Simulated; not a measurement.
# Sc (hcp type): how the settings move a single-point run

Aim: see which settings change the result for Sc (hcp type), by how much, and at what cost.

Method: reference: DFT, PBEsol, all-electron LAPW, scalar-relativistic.

### Step 1. Starting point

The structure is hexagonal, space group P6_3/mmc (No. 194). Conventional cell: a = 3.145 Å, b = 3.145 Å, c = 4.876 Å, α = 90.00°, β = 90.00°, γ = 120.00°. Sc (site symmetry -6m2) is surrounded by 12 Sc at 3.04 to 3.14 Å.

As a file:

```xyz
2
Lattice="3.1446 0.0000 0.0000 -1.5723 2.7233 0.0000 0.0000 0.0000 4.8761" Properties=species:S:1:pos:R:3 pbc="T T T"
Sc    0.0000    1.8155    1.2190
Sc    1.5723    0.9078    3.6571
```

### Step 2. Reference

The input, input.yaml:

```yaml
crystal:
  lattice:
    - [3.1445799668, 0.0, 0.0]
    - [-1.5722899834, 2.7232861355, 0.0]
    - [0.0, 0.0, 4.8760878923]
  atoms:
    - { symbol: Sc, position: [0.3333333333, 0.6666666667, 0.25] }
    - { symbol: Sc, position: [0.6666666667, 0.3333333333, 0.75] }
kpoints:
  mp_grid: { grid: [15, 15, 8] }
scf:
  occupations: { method: fermi_dirac, width: 0.1 }
hamiltonian:
  xc: pbesol
  pseudopotentials: { kind: all_electron, lapw: { basis_error: 0.001 } }
output:
  forces: true
  stress: true
  eigenvalues: true
  populations: true
```

On the command line:

```console
dft run input.yaml --threads 1 --pin off --max-ram 2048MiB --backend cpu --events-out ev --progress --plain --runs-dir out
```

### Step 3. Changed: occupations.method cold, occupations.width 0.05, spin_polarized true

input.yaml, as its differences from that of step 2:

```diff
@@ -11,3 +11,3 @@
 scf:
-  occupations: { method: fermi_dirac, width: 0.1 }
+  occupations: { method: cold, width: 0.05 }
 hamiltonian:
@@ -20 +20,3 @@
   populations: true
+magnetization:
+  spin_polarized: true
```

What does the calculation give? Wanted: for each run, ending; energy change; pressure; gap; force.

The runs gave:

| run | ending | energy change | pressure (GPa) | gap (eV) | force (eV/Å) | cycles | time |
| --- | --- | --- | --- | --- | --- | --- | --- |
| reference | converged | 0 | 8.9 | 0.00 | 0.00 | 5 | 17 s |
| 1: occupations.method cold, occupations.width 0.05, spin_polarized true | converged | -0.1 meV/atom (σ→0) | 8.7 | 0.00 | 0.00 | 13 | 56 s |

Residual by cycle in the longest SCF loop of each run; runs are numbered as in the table. The quantity is the density residual dr2, in eV.

| cycle | reference | run 1 |
| --- | --- | --- |
| 1 | 0.0585 | 0.0337 |
| 2 | 0.0163 | 0.052 |
| 3 | 0.0032 | 0.0293 |
| 4 | 3.2e-6 | 0.00283 |
| 5 | 2.3e-8 | 4.4e-4 |
| 6 | - | 7.6e-5 |
| 8 | - | 1.6e-4 |
| 9 | - | 1.7e-4 |
| 10 | - | 5.5e-5 |
| 11 | - | 7.3e-7 |
| 12 | - | 6.9e-8 |
| 13 | - | 8.2e-9 |

What this shows: With the changed smearing and spin polarisation the energy stays within 0.5 meV/atom: no moment was seeded, so none could form, and both runs end non-magnetic.

**Sources of the measured values.**

The values for scandium metal are compiled ones from reference works, suited to a general check of a calculation rather than a fine test. The hexagonal cell has a = 3.31 Å [1] and c = 5.274 ± 0.002 Å, the latter from diffraction data for the α phase [2]. The density is given as 2.992 g/cm³ for the hcp metal [5] and as 2.99 g/cm³ in two other compilations [6, 7], one of them specifying 20 °C [6].

The cohesive energy, from the solid to neutral ground-state atoms at 0 K, is 3.90 eV/atom [8]; a value of 89.9 kcal/mol [10] is the same energy in other units. The enthalpy of atomization at 298.15 K is 377.8 kJ/mol [9], and the same figure is tabulated as the standard enthalpy of sublimation to the monatomic gas [12]. This enthalpy includes the difference in heat content between gas and crystal, which raises it by about 2 kJ/mol over the 0 K energy. A static calculation that omits the zero-point motion of the lattice should give a cohesive energy larger than the 0 K value by roughly 0.03 eV/atom.

The standard entropy at 298 K is 34.6 J/(mol K) [4], and the temperature coefficient of the chemical potential, with its sign reversed, gives 34.64 J/(mol K) [3]. The transition from α to β scandium takes up 4.00 kJ/mol [4]; it occurs at high temperature, near 1600 K, where the metal becomes body-centred cubic, so this enthalpy is not the static energy difference between the two structures.

The quadrupole coupling e²Qq of ⁴⁵Sc in the metal, measured by NMR at room temperature, is 2.02 MHz [11]. Comparison with a computed electric field gradient also requires the nuclear quadrupole moment of ⁴⁵Sc.

Sources

[1] a printed reference work, on periodic table of element crystal structure data
[2] a printed reference work, on crystal structures and lattice constants of metals
[3] a printed reference work, on table of chemical potentials and temperature coefficients
[4] a printed reference work, on thermodynamic properties of rare-earth metals
[5] a printed reference work, on physical and magnetic constants of rare-earth metals
[6] a printed reference work, on unit conversions and physical properties of metals
[7] a printed reference work, on physical constants of elements and inorganic compounds
[8] a printed reference work, on covalent crystals and cohesive energies of elements
[9] a printed reference work, on atomization energies and heats of formation in teaching
[10] a printed reference work, on crystal bonding, cohesive energies and elasticity of elements
[11] a printed reference work, on nuclear quadrupole resonance data for metal compounds
[12] a printed reference work, on standard thermodynamic properties of inorganic substances

Of two timed runs behind this (inputs of 2 atoms), the shorter took 17 s of wall time and the longer 56 s, on one thread of Arm Neoverse V1. The hosts were shared, and the program was a development build.
